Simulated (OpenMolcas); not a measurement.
# PO (Phosphorus monoxide): a chain of runs

Wanted: a single-point energy (doublet PO, ROHF/ANO-R0), then the excited states (doublet PO, CASSCF(5,5)/ANO-R3), then the vertical excitations (doublet PO, CASPT2(5,5)/ANO-R3), then the energy (singlet PO+, CASPT2(4,5)/ANO-R3) of OP. 

The results are computed with OpenMolcas 26.06.

**What is known from experiment.**

Q: How long is the bond?
A: Ultraviolet spectroscopy gives an equilibrium length $r_e = 1.4759$ Å [6]. An older compiled distance is $147.4$ pm [5]. Another old value, $1.449$ Å [4], is too short: it disagrees with the rotational constant below, whereas $1.4759$ Å fits it.

Q: What is the rotational constant?
A: For $^{31}\mathrm{P}^{16}\mathrm{O}$ in its $X\,^2\Pi$ ground state, the compiled $B_e$ is $0.7337$ cm$^{-1}$ [1].

Q: How far is the ground state split?
A: The two components of $X\,^2\Pi$ lie $223.8$ cm$^{-1}$ apart, an old value read from the heads of electronic bands [8].

Q: How strongly does PO bind an electron?
A: Compiled electron affinities of the neutral radical are $1.092$ eV [3] and $1.11$ eV [2], the latter being the older value. Spin-orbit coupling lowers neutral PO by half the doublet splitting, so a calculation without it overestimates the affinity by roughly $0.01$ eV on this account.

Q: How strong is the bond?
A: The compiled bond energy is $141$ kcal/mol [7]. Zero-point vibration takes up roughly $2$ kcal/mol of the well depth, so a static calculation should give a larger figure than a dissociation energy counted from the lowest vibrational level.

Sources

[1] a printed reference work, on spectroscopic constants of diatomic molecules
[2] a printed reference work, on molecular dipole moments, polarizabilities and electron affinities
[3] a printed reference work, on electron affinities of atoms and small molecules
[4] a printed reference work, on dissociation energies and lengths of chemical bonds
[5] a printed reference work, on bond energies and lengths of gaseous monoxides
[6] a printed reference work, on gas-phase molecular structures of inorganic molecules
[7] a printed reference work, on lone pairs, electronegativity and diatomic bond energies
[8] a printed reference work, on spectroscopic constants of diatomic molecules

This is context; the session makes no direct comparison.

**1. Starting point**

PO has 2 atoms, charge 0, and is taken as a doublet. SMILES: `O=[P]`. Geometry: relaxed at GFN2-xTB.

Bond lengths: O1–P2 1.455 Å.

**2. The energy at ROHF/ANO-R0 (sfX2C) (run 1)**

File coord.xyz:

```xyz
2

O      0.000000     0.000000     0.000000
P      0.000000     0.000000     1.455090
```

File step1.input:

```
* OP Hartree-Fock

&GATEWAY
 Coord
 coord.xyz
 Basis
 ANO-R0
 Group
 NoSym

&SEWARD

&SCF
 UHF
 Spin
 2
 PrOrbitals
 0

&RASSCF
 FileOrb
 $Project.UnaOrb
 Spin
 2
 Nactel
 1 0 0
 Inactive
 11
 Ras2
 1
 OutOrbitals
 Canonical
 OrbListing
 Nothing
```

Run with:

```
$ export MOLCAS_MEM=1860
$ pymolcas step1.input > step1.log
```

What it wrote:

```text
--- Start Module: gateway ---
[...]
--- Stop Module: gateway /rc=_RC_ALL_IS_WELL_ ---
[...]
      Basis functions           14
[...]
--- Start Module: scf ---
[...]
       Convergence after  37 Iterations
[...]
::    Total SCF energy                               -416.2452713220
[...]
      Total spin, S                                     0.6829691771
[...]
--- Stop Module: scf /rc=_RC_ALL_IS_WELL_ ---
[...]
--- Start Module: rasscf ---
[...]
      Number of active orbitals                  1
[...]
      Spin quantum number                      0.5
[...]
      Active orbitals                            1
[...]
      Number of CSFs                             1
[...]
      Number of root(s) required                 1
[...]
      Convergence after 15 iterations
[...]
      printout of CI-coefficients larger than  0.05 for root  1
      energy=    -416.235880
      conf/sym  1     Coeff  Weight
             1  u   1.00000 1.00000
      Natural orbitals and occupation numbers for root  1
      sym 1:   1.000000
      ************************************************************************************************************************
      *                                                    Final results                                                     *
[...]
::    RASSCF root number  1 Total energy:   -416.23588021
[...]
      Total electronic charge=   23.000000
      Total            charge=   -0.000000
[...]
      Dipole Moment (debye):
      Origin of the operator (angstrom)=    0.0000    0.0000    0.9596
                   X= -3.2460E-13               Y= -2.2366E-13               Z=  2.1325E-01           Total=  2.1325E-01
      Quadrupole Moment (debye*angstrom):
[...]
--- Stop Module: rasscf /rc=_RC_ALL_IS_WELL_ ---
[...]
```

It took 3.6 s on 1 thread of Arm Neoverse V1, shared host; peak memory 0.37 GiB.

**3. The vertical excitations at CASSCF(5,5)/ANO-R3 (sfX2C, RICD fitting, 3 states averaged) (run 2)**

coord.xyz is that of step 2.

File step2.inp:

```
&GATEWAY
Coord = coord.xyz
Basis = ANO-R0
Group = NoSym
&SEWARD
&RASSCF
FileOrb = $CurrDir/step1.RasOrb
Alter = 2
1 8 10
1 9 11
Spin = 2
Nactel = 5 0 0
Inactive = 9
Ras2 = 5
CIRoot = 3 3 1
OrbListing = Nothing
>>> COPY $Project.RunFile RUNFIL1
>>> COPY $Project.RasOrb INPORB
&GATEWAY
Coord = coord.xyz
Basis = ANO-R3
Group = NoSym
RICD
&SEWARD
>>> COPY $Project.RunFile RUNFIL2
&EXPBAS
&RASSCF
FileOrb = $Project.ExpOrb
Spin = 2
Nactel = 5 0 0
Inactive = 9
Ras2 = 5
CIRoot = 3 3 1
OrbListing = Nothing
```

Run with:

```
$ export MOLCAS_MEM=1860
$ pymolcas step2.inp > step2.log
```

What it wrote:

```text
--- Start Module: gateway ---
[...]
--- Stop Module: gateway /rc=_RC_ALL_IS_WELL_ ---
[...]
      Basis functions           14
[...]
      Number of active orbitals                  5
[...]
      Spin quantum number                      0.5
[...]
      Active orbitals                            5
[...]
      Number of CSFs                            75
[...]
      Number of root(s) required                 3
[...]
      Convergence after 11 iterations
[...]
      printout of CI-coefficients larger than  0.05 for root  1
      energy=    -416.322138
      conf/sym  11111     Coeff  Weight
             4  220u0  -0.95789 0.91756
             6  2udu0  -0.06933 0.00481
            10  202u0   0.22976 0.05279
            36  uduud   0.08097 0.00656
            44  uudud   0.07575 0.00574
            59  020u2  -0.07466 0.00557
[...]
      Natural orbitals and occupation numbers for root  1
      sym 1:   1.968579   1.872098   0.127844   1.000000   0.031479
      Natural orbitals and occupation numbers for root  2
      sym 1:   1.967491   1.977307   1.017111   0.005083   0.033009
      Natural orbitals and occupation numbers for root  3
      sym 1:   1.978622   1.002865   0.997134   1.000000   0.021379
      ************************************************************************************************************************
      *                                                    Final results                                                     *
[...]
::    RASSCF root number  1 Total energy:   -416.32213835
::    RASSCF root number  2 Total energy:   -416.27170597
::    RASSCF root number  3 Total energy:   -416.12274641
[...]
      Basis functions           97
[...]
--- Start Module: expbas ---
[...]
--- Stop Module: expbas /rc=_RC_ALL_IS_WELL_ ---
--- Start Module: rasscf ---
[...]
      Convergence after 17 iterations
[...]
      Natural orbitals and occupation numbers for root  1
      sym 1:   1.978179   1.929021   0.070769   1.000000   0.022031
      Natural orbitals and occupation numbers for root  2
      sym 1:   1.979442   1.987121   1.007887   0.004679   0.020871
      Natural orbitals and occupation numbers for root  3
      sym 1:   1.987307   1.008223   0.991774   1.000000   0.012696
      ************************************************************************************************************************
      *                                                    Final results                                                     *
[...]
::    RASSCF root number  1 Total energy:   -416.54496580
::    RASSCF root number  2 Total energy:   -416.50598119
::    RASSCF root number  3 Total energy:   -416.35032627
[...]
      Total electronic charge=   23.000000
      Total            charge=   -0.000000
[...]
      Dipole Moment (debye):
      Origin of the operator (angstrom)=    0.0000    0.0000    0.9596
                   X=  1.6409E-12               Y= -4.6863E-12               Z= -1.0349E+00           Total=  1.0349E+00
      Quadrupole Moment (debye*angstrom):
[...]
--- Stop Module: rasscf /rc=_RC_ALL_IS_WELL_ ---
[...]
```

Run time: 16 s. Hardware: 1 thread of Arm Neoverse V1, shared host; peak memory 0.37 GiB.

**4. The vertical excitations at CASPT2(5,5)/ANO-R3 (sfX2C, RICD fitting, ipea shift 0.25 Eh, pt2 variant MS, 3 states averaged) (run 3)**

coord.xyz is that of step 3.

File step3.inp:

```
&GATEWAY
  Coord=coord.xyz
  Basis=ANO-R3
  Group=NoSym
  RICD

&SEWARD

&RASSCF
  FileOrb=$CurrDir/step2.RasOrb
  Spin=2
  Nactel=5 0 0
  Inactive=9
  Ras2=5
  CIRoot=3 3 1
  OrbListing=Nothing

&CASPT2
  Multistate=all
  Imaginary=0.2

&RASSI
  NrOfJobIphs=1 all
  IphNames
  JOBMIX
  EJob
```

Run with:

```
$ export MOLCAS_MEM=1860
$ pymolcas step3.inp > step3.log
```

What it wrote:

```text
--- Start Module: gateway ---
[...]
--- Stop Module: gateway /rc=_RC_ALL_IS_WELL_ ---
[...]
      Basis functions           97
[...]
      Number of active orbitals                  5
[...]
      Spin quantum number                      0.5
[...]
      Active orbitals                            5
[...]
      Number of CSFs                            75
[...]
      Number of root(s) required                 3
[...]
      Convergence after  4 iterations
[...]
      printout of CI-coefficients larger than  0.05 for root  1
      energy=    -416.544967
      conf/sym  11111     Coeff  Weight
             4  220u0  -0.97607 0.95272
            10  202u0   0.16706 0.02791
            36  uduud   0.06026 0.00363
            44  uudud   0.06654 0.00443
            59  020u2  -0.06824 0.00466
[...]
      Natural orbitals and occupation numbers for root  1
      sym 1:   1.978179   1.929020   0.070770   1.000000   0.022031
      Natural orbitals and occupation numbers for root  2
      sym 1:   1.979442   1.987121   1.007887   0.004679   0.020871
      Natural orbitals and occupation numbers for root  3
      sym 1:   1.987307   1.008224   0.991774   1.000000   0.012696
      ************************************************************************************************************************
      *                                                    Final results                                                     *
[...]
::    RASSCF root number  1 Total energy:   -416.54496660
::    RASSCF root number  2 Total energy:   -416.50598036
[...]
      Total electronic charge=   23.000000
      Total            charge=   -0.000000
[...]
      Dipole Moment (debye):
      Origin of the operator (angstrom)=    0.0000    0.0000    0.9596
                   X=  2.4245E-12               Y= -8.6571E-12               Z= -1.0349E+00           Total=  1.0349E+00
      Quadrupole Moment (debye*angstrom):
[...]
--- Start Module: caspt2 ---
[...]
::    MS-CASPT2 Root  3     Total energy:   -416.66155767
[...]
--- Stop Module: caspt2 /rc=_RC_ALL_IS_WELL_ ---
[...]
--- Start Module: rassi ---
[...]
 ###    WARNING: EJOB used when HEFF is available, possible                  ###
 ###    extra interaction between states is ignored!                         ###
 ###############################################################################
[...]
::    RASSI State    1     Total energy:    -416.86233043007564
::    RASSI State    2     Total energy:    -416.85516787136589
::    RASSI State    3     Total energy:    -416.66155766521717
[...]
  SPIN-FREE ENERGIES:
  (Shifted by EMIN (a.u.) =       -416.8623304301)
 SF State       Relative EMIN(au)   Rel lowest level(eV)    D:o, cm**(-1)      Abs_M
     1             0.0000000000        0.0000000000              0.0000         1.0
     2             0.0071625587        0.1949031516           1571.9999         1.0
     3             0.2007727649        5.4633052522          44064.5286         0.4
[...]
--- Stop Module: rassi /rc=_RC_ALL_IS_WELL_ ---
[...]
```

Run time: 14 s. Hardware: 1 thread of Arm Neoverse V1, shared host; peak memory 0.14 GiB.

**5. The singlet cation: a single-point energy at CASPT2(4,5)/ANO-R3 (sfX2C, RICD fitting, ipea shift 0.25 Eh, pt2 variant SS) (run 4)**

File step4.inp:

```
>>> EXPORT MOLCAS_PRINT=2
&gateway
coord
2
angstrom
O        0.000000       0.000000       0.000000
P        0.000000       0.000000       1.455090
basis=ANO-R3
group=NoSym
ricd
&seward
&rasscf
fileorb=$CurrDir/step2.RasOrb
spin=1
nactel=4 0 0
inactive=9
ras2=5
orblisting=Nothing
&caspt2
imaginary=0.2
&rassi
nrofjobiphs=1 all
iphnames
JOBMIX
ejob
```

Run with:

```
$ export MOLCAS_MEM=1860
$ pymolcas step4.inp > step4.log
```

What it wrote:

```text
--- Start Module: gateway ---
[...]
--- Stop Module: gateway /rc=_RC_ALL_IS_WELL_ ---
[...]
      Basis functions           97
[...]
      Number of active orbitals                  5
[...]
      Spin quantum number                      0.0
[...]
      Active orbitals                            5
[...]
      Number of CSFs                            50
[...]
      Number of root(s) required                 1
[...]
      Convergence after 20 iterations
[...]
      printout of CI-coefficients larger than  0.05 for root  1
      energy=    -416.268560
      conf/sym  11111     Coeff  Weight
             1  22000  -0.97862 0.95770
             8  20200   0.15510 0.02405
            17  udu0d   0.08253 0.00681
            25  02002   0.06739 0.00454
            27  uud0d   0.07459 0.00556
      Natural orbitals and occupation numbers for root  1
      sym 1:   1.976420   1.938014   0.061765   0.000933   0.022869
      ************************************************************************************************************************
      *                                                    Final results                                                     *
[...]
::    RASSCF root number  1 Total energy:   -416.26855971
[...]
      Total electronic charge=   22.000000
      Total            charge=    1.000000
[...]
      Dipole Moment (debye):
      Origin of the operator (angstrom)=    0.0000    0.0000    0.9596
                   X=  2.1895E-09               Y= -1.1996E-08               Z=  3.6754E+00           Total=  3.6754E+00
      Center of Charge (angstrom)
[...]
--- Start Module: caspt2 ---
[...]
      E2 (Variational):          -0.2875295176
      Total energy:            -416.5560892298
[...]
      Reference weight:           0.91583
[...]
::    CASPT2 Root  1     Total energy:   -416.55608923
[...]
--- Stop Module: caspt2 /rc=_RC_ALL_IS_WELL_ ---
[...]
--- Start Module: rassi ---
[...]
 ###    WARNING: EJOB used when HEFF is available, possible                  ###
 ###    extra interaction between states is ignored!                         ###
 ###############################################################################
[...]
::    RASSI State    1     Total energy:    -416.55608922981565
[...]
  SPIN-FREE ENERGIES:
  (Shifted by EMIN (a.u.) =       -416.5560892298)
 SF State       Relative EMIN(au)   Rel lowest level(eV)    D:o, cm**(-1)      Abs_M
     1             0.0000000000        0.0000000000              0.0000         0.0
[...]
--- Stop Module: rassi /rc=_RC_ALL_IS_WELL_ ---
[...]
```

Wall time 16 s (1 thread of Arm Neoverse V1, shared host); peak memory 0.13 GiB.

**6. All runs side by side**

| run | level | integral approximation | task | partner | energy (Eh) | dipole moment (D) of the reference | wall time |
| --- | --- | --- | --- | --- | --- | --- | --- |
| 1 | ROHF/ANO-R0 (sfX2C) | none | energy | base | -416.235880 | 0.21 | 3.6 s |
| 2 | CASSCF(5,5)/ANO-R3 (sfX2C, RICD fitting, 3 states averaged) | RICD | excited | base | – | – | 16 s |
| 3 | CASPT2(5,5)/ANO-R3 (sfX2C, RICD fitting, ipea shift 0.25 Eh, pt2 variant MS, 3 states averaged) | RICD | excited | base | – | – | 14 s |
| 4 | CASPT2(4,5)/ANO-R3 (sfX2C, RICD fitting, ipea shift 0.25 Eh, pt2 variant SS) | RICD | energy | cation | – | – | 16 s |

**7. Summary of results**

| quantity | value |
| --- | --- |
| run 1, ROHF/ANO-R0: total energy | -416.23588 Eh |
| run 1, ROHF/ANO-R0: dipole moment | 0.21 D |

What this shows: In run 1 the basis is minimal, so the values are rough. All runs together took 50 s, the longest 16 s. 3 of the 4 runs ended normally but are set aside, since settings or state are in doubt.
